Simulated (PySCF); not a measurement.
# WF6 (tungsten hexafluoride) at 6 levels

Wanted: a comparison of 6 runs (HF/def2-SVP, PBE0/def2-SVP, SVWN5/def2-SVP, TPSSh/def2-SVP, PBE/def2-SVPD, MP2/def2-SVPD) of WF6 (tungsten hexafluoride). The job is set up through a Python script.

The results are computed with PySCF 2.14.0.

**Experimental background.**

The standard enthalpy of formation of gaseous $\mathrm{WF_6}$ from the elements is compiled as $-1721.7\ \mathrm{kJ\,mol^{-1}}$ [4]. A second reference work gives $-1721\ \mathrm{kJ\,mol^{-1}}$ [3], without stating the physical state; the two figures may share one origin, so their closeness is not independent confirmation.

Photoelectron spectroscopy of the gas resolves six bands, all assigned to ionisation from fluorine 2p orbitals. Four of $\pi$ type lie at $15.35$, $16.07$, $16.83$ and $17.22\ \mathrm{eV}$, and two of $\sigma$ type at $18.45$ and $19.36\ \mathrm{eV}$ [1]. The first of these is the one to set beside a calculated lowest vertical ionisation energy; the others correspond to excited states of the cation. The $\pi$ bands span $1.87\ \mathrm{eV}$, and a gap of $1.23\ \mathrm{eV}$ separates them from the first $\sigma$ band.

The electronic absorption spectrum of the gas also shows six bands, assigned to charge transfer from fluorine 2p orbitals into the empty $t_{2g}\,\pi^*$ level. Those starting from $\pi$ orbitals have maxima at $7.23$, $8.05$, $8.60$ and $8.94\ \mathrm{eV}$, and those starting from $\sigma$ orbitals at $10.03$ and $11.05\ \mathrm{eV}$ [1]. These are excitation energies of the neutral molecule. The attraction between the promoted electron and the hole left on fluorine places each of them several electronvolts below the difference between the ionisation energy of the orbital it starts from and the electron affinity, so they call for an excited-state calculation, not a subtraction of those two quantities. As compiled values, both sets of bands are better suited to testing the order and spacing of levels than to testing agreement at the level of hundredths of an electronvolt.

The electron affinity is the least certain quantity here. One compiled value is $3.51 \pm 0.1\ \mathrm{eV}$, the first of several that the reference work lists [2]. Determinations for this molecule are known to disagree by more than $1\ \mathrm{eV}$, far beyond the quoted uncertainty, so this figure is a doubtful benchmark for a calculated electron affinity.

Sources

[1] a printed reference work, on electronic spectra of transition-metal halide and oxide molecules
[2] a printed reference work, on electron affinities of high-valent halides and oxides
[3] a printed reference work, on high-valent metal fluorides as organic fluorinating agents
[4] a printed reference work, on thermochemistry of gases and solids in plasma processing

This is context; the session makes no direct comparison.

## 1. The system as given

WF6 has 7 atoms, charge 0, and is taken as a singlet. As SMILES, `[F][W]([F])([F])([F])([F])[F]`. The shape is that of a PBE0-D4/def2-TZVP optimisation.

Bond lengths: F1–W2 1.834 Å, W2–F3 1.834 Å, W2–F4 1.834 Å, W2–F5 1.834 Å, W2–F6 1.834 Å, W2–F7 1.834 Å. Some angles: F1–W2–F3 90.1°, F1–W2–F4 90.0°, F1–W2–F5 90.0°, F1–W2–F6 89.9°, F1–W2–F7 179.9°, F3–W2–F4 89.9°, F3–W2–F5 179.9°, F3–W2–F6 90.0°, F3–W2–F7 90.0°, F4–W2–F5 90.0°.

## 2. Energy and gradient at HF/def2-SVP (core potential) (run 1)

File input.py:

```python
from pyscf import gto, scf

mol = gto.M(
    atom='''
F     -1.989050    -0.230225    -2.827729
W      0.000057     0.000000    -0.000019
F     -2.721470    -0.807064     1.986820
F      0.786636    -3.362654    -0.282004
F      2.725231     0.805685    -1.982360
F     -0.794271     3.360916     0.280492
F      1.992886     0.233306     2.824800
''',
    spin=0,
    ecp={'W': 'def2-svp'},
    basis='def2-svp',
    max_memory=1860,
    charge=0,
    unit='bohr',
    verbose=3,
)

mf = scf.RHF(mol)
mf.conv_tol = 1e-10
mf.kernel()
if not mf.converged:
    mf = mf.newton().run(mf.mo_coeff, mf.mo_occ)

e_tot = mf.e_tot
print('E = %.10f Eh' % e_tot)
grad = mf.nuc_grad_method().kernel()
mf.analyze()
```

Started as:

```bash
$ OMP_NUM_THREADS=1 python input.py
```

Output:

```text
converged SCF energy = -662.72694798647
[... 27 lines left out ...]
MO #16  energy= -1.58852402568552  occ= 2
[... 19 lines left out ...]
MO #36  energy= -0.0661164730830831 occ= 0
[... 19 lines left out ...]
MO #56  energy= 1.04764428197626   occ= 0
[... 19 lines left out ...]
MO #76  energy= 1.78343718683471   occ= 0
[... 19 lines left out ...]
MO #96  energy= 3.37060469486247   occ= 0
[... 19 lines left out ...]
MO #116 energy= 575.723511280826   occ= 0
[... 8 lines left out ...]
Dipole moment(X, Y, Z, Debye):  0.00052,  0.00017, -0.00017
```

It took 42 s on 1 thread of Intel Xeon at 2.50GHz (Skylake/Cascade Lake), shared host; peak memory 0.29 GiB.

## 3. Energy and gradient at PBE0/def2-SVP (core potential) (run 2)

File run.py:

```python
import pyscf.grad
from pyscf import gto, dft

mol = gto.Mole()
mol.atom = '''
F     -1.052560    -0.121830    -1.496370
W      0.000030     0.000000    -0.000010
F     -1.440140    -0.427080     1.051380
F      0.416270    -1.779440    -0.149230
F      1.442130     0.426350    -1.049020
F     -0.420310     1.778520     0.148430
F      1.054590     0.123460     1.494820
'''
mol.max_memory = 1860
mol.verbose = 3
mol.ecp = {'W': 'def2-svp'}
mol.basis = 'def2-svp'
mol.charge = 0
mol.build()

mf = dft.RKS(mol)
mf.xc = 'pbe0'
mf.grids.level = 5
mf.conv_tol = 1e-10
mf.kernel()
if not mf.converged:
    mf = mf.newton().run(mf.mo_coeff, mf.mo_occ)

e_tot = mf.e_tot
print('Final energy', e_tot)
grad = mf.Gradients().kernel()
dip = mf.dip_moment()
pop, q = mf.mulliken_pop()
```

Started as:

```bash
$ OMP_NUM_THREADS=1 python run.py
```

Output:

```text
converged SCF energy = -665.373654831698
Final energy -665.3736548316983
[... 10 lines left out ...]
Dipole moment(X, Y, Z, Debye):  0.00041,  0.00015, -0.00013
[... 124 lines left out ...]
charge of    6F =     -0.29710
```

It took 91 s on 1 thread of Intel Xeon at 2.50GHz (Skylake/Cascade Lake), shared host; peak memory 1.2 GiB.

Runs 3 to 5 aren't shown in full; the table further down has their settings and results.

## 4. Energy and gradient at MP2/def2-SVPD (core potential) (run 6)

File input.py:

```python
import pyscf.grad
from pyscf import gto, scf, mp

mol = gto.M(
    atom='''
F     -1.989050    -0.230225    -2.827729
W      0.000057     0.000000    -0.000019
F     -2.721470    -0.807064     1.986820
F      0.786636    -3.362654    -0.282004
F      2.725231     0.805685    -1.982360
F     -0.794271     3.360916     0.280492
F      1.992886     0.233306     2.824800
''',
    ecp={'W': 'def2-svp'},
    unit='bohr',
    max_memory=1860,
    verbose=4,
    basis='def2-svpd',
)

myscf = scf.RHF(mol)
myscf.conv_tol = 1e-10
myscf.kernel()
if not myscf.converged:
    myscf = myscf.newton().run(myscf.mo_coeff, myscf.mo_occ)

pt = mp.MP2(myscf, frozen=6).run()
energy = pt.e_tot
print(f'total energy: {energy:.8f} hartree')
grad = pt.Gradients().kernel()
dip = myscf.dip_moment()
pop, q = myscf.mulliken_pop()
```

Started as:

```bash
$ OMP_NUM_THREADS=1 python input.py
```

Output:

```text
PySCF version 2.14.0

[... 61 lines left out ...]
converged SCF energy = -662.771544964226
[... 8 lines left out ...]
total energy: -664.35443467 hartree
[... 10 lines left out ...]
Dipole moment(X, Y, Z, Debye):  0.00048,  0.00017, -0.00015
[... 181 lines left out ...]
charge of    6F =     -0.80535
```

Run time: 4.1 min. Hardware: 1 thread of Intel Xeon at 2.50GHz (Skylake/Cascade Lake), shared host; peak memory 2.2 GiB.

## 5. Overview of the runs

| run | level | integration grid | frozen core orbitals | energy (Eh) | dipole moment (D) of the reference | HOMO energy (eV) | LUMO energy (eV) | wall time |
| --- | --- | --- | --- | --- | --- | --- | --- | --- |
| 1 | HF/def2-SVP (core potential) | – | – | -662.726948 | 0.00 | -18.62 | -1.80 | 42 s |
| 2 | PBE0/def2-SVP (core potential) | 5 | – | -665.373655 | 0.00 | -12.79 | -4.70 | 91 s |
| 3 | SVWN5/def2-SVP (core potential) | 5 | – | -662.129989 | 0.00 | -10.79 | -5.29 | 58 s |
| 4 | TPSSh/def2-SVP (core potential) | 5 | – | -665.937146 | 0.00 | -11.60 | -4.94 | 2.1 min |
| 5 | PBE/def2-SVPD (core potential) | 5 | – | -665.515743 | 0.00 | -10.79 | -5.32 | 3.2 min |
| 6 | MP2/def2-SVPD (core potential) | – | 6 | -664.354435 | 0.00 | -18.54 | -1.66 | 4.1 min |

## 6. What came out

| quantity | value |
| --- | --- |
| run 6: total energy | -664.35443 Eh |
| run 6: dipole moment (Hartree–Fock density) | 0.00 D |
| run 6: HOMO energy (Hartree–Fock orbitals) | -18.54 eV |
| run 6: LUMO energy (Hartree–Fock orbitals) | -1.66 eV |
| run 6: HOMO–LUMO gap (Hartree–Fock orbitals) | 16.88 eV |
| run 6: correlation energy (6 core orbitals frozen) | -1582.9 mEh |
| run 6: largest force on an atom | 0.863 eV/Å |

**Reading.** Over runs 1, 2, 3, 4, 5 the HOMO–LUMO gap runs from 5.47 eV (PBE/def2-SVPD) to 16.82 eV (HF/def2-SVP). The two ends differ in method and basis. Totals of different functionals can't be ranked against each other. All runs together took 13 min, the longest 4.1 min.
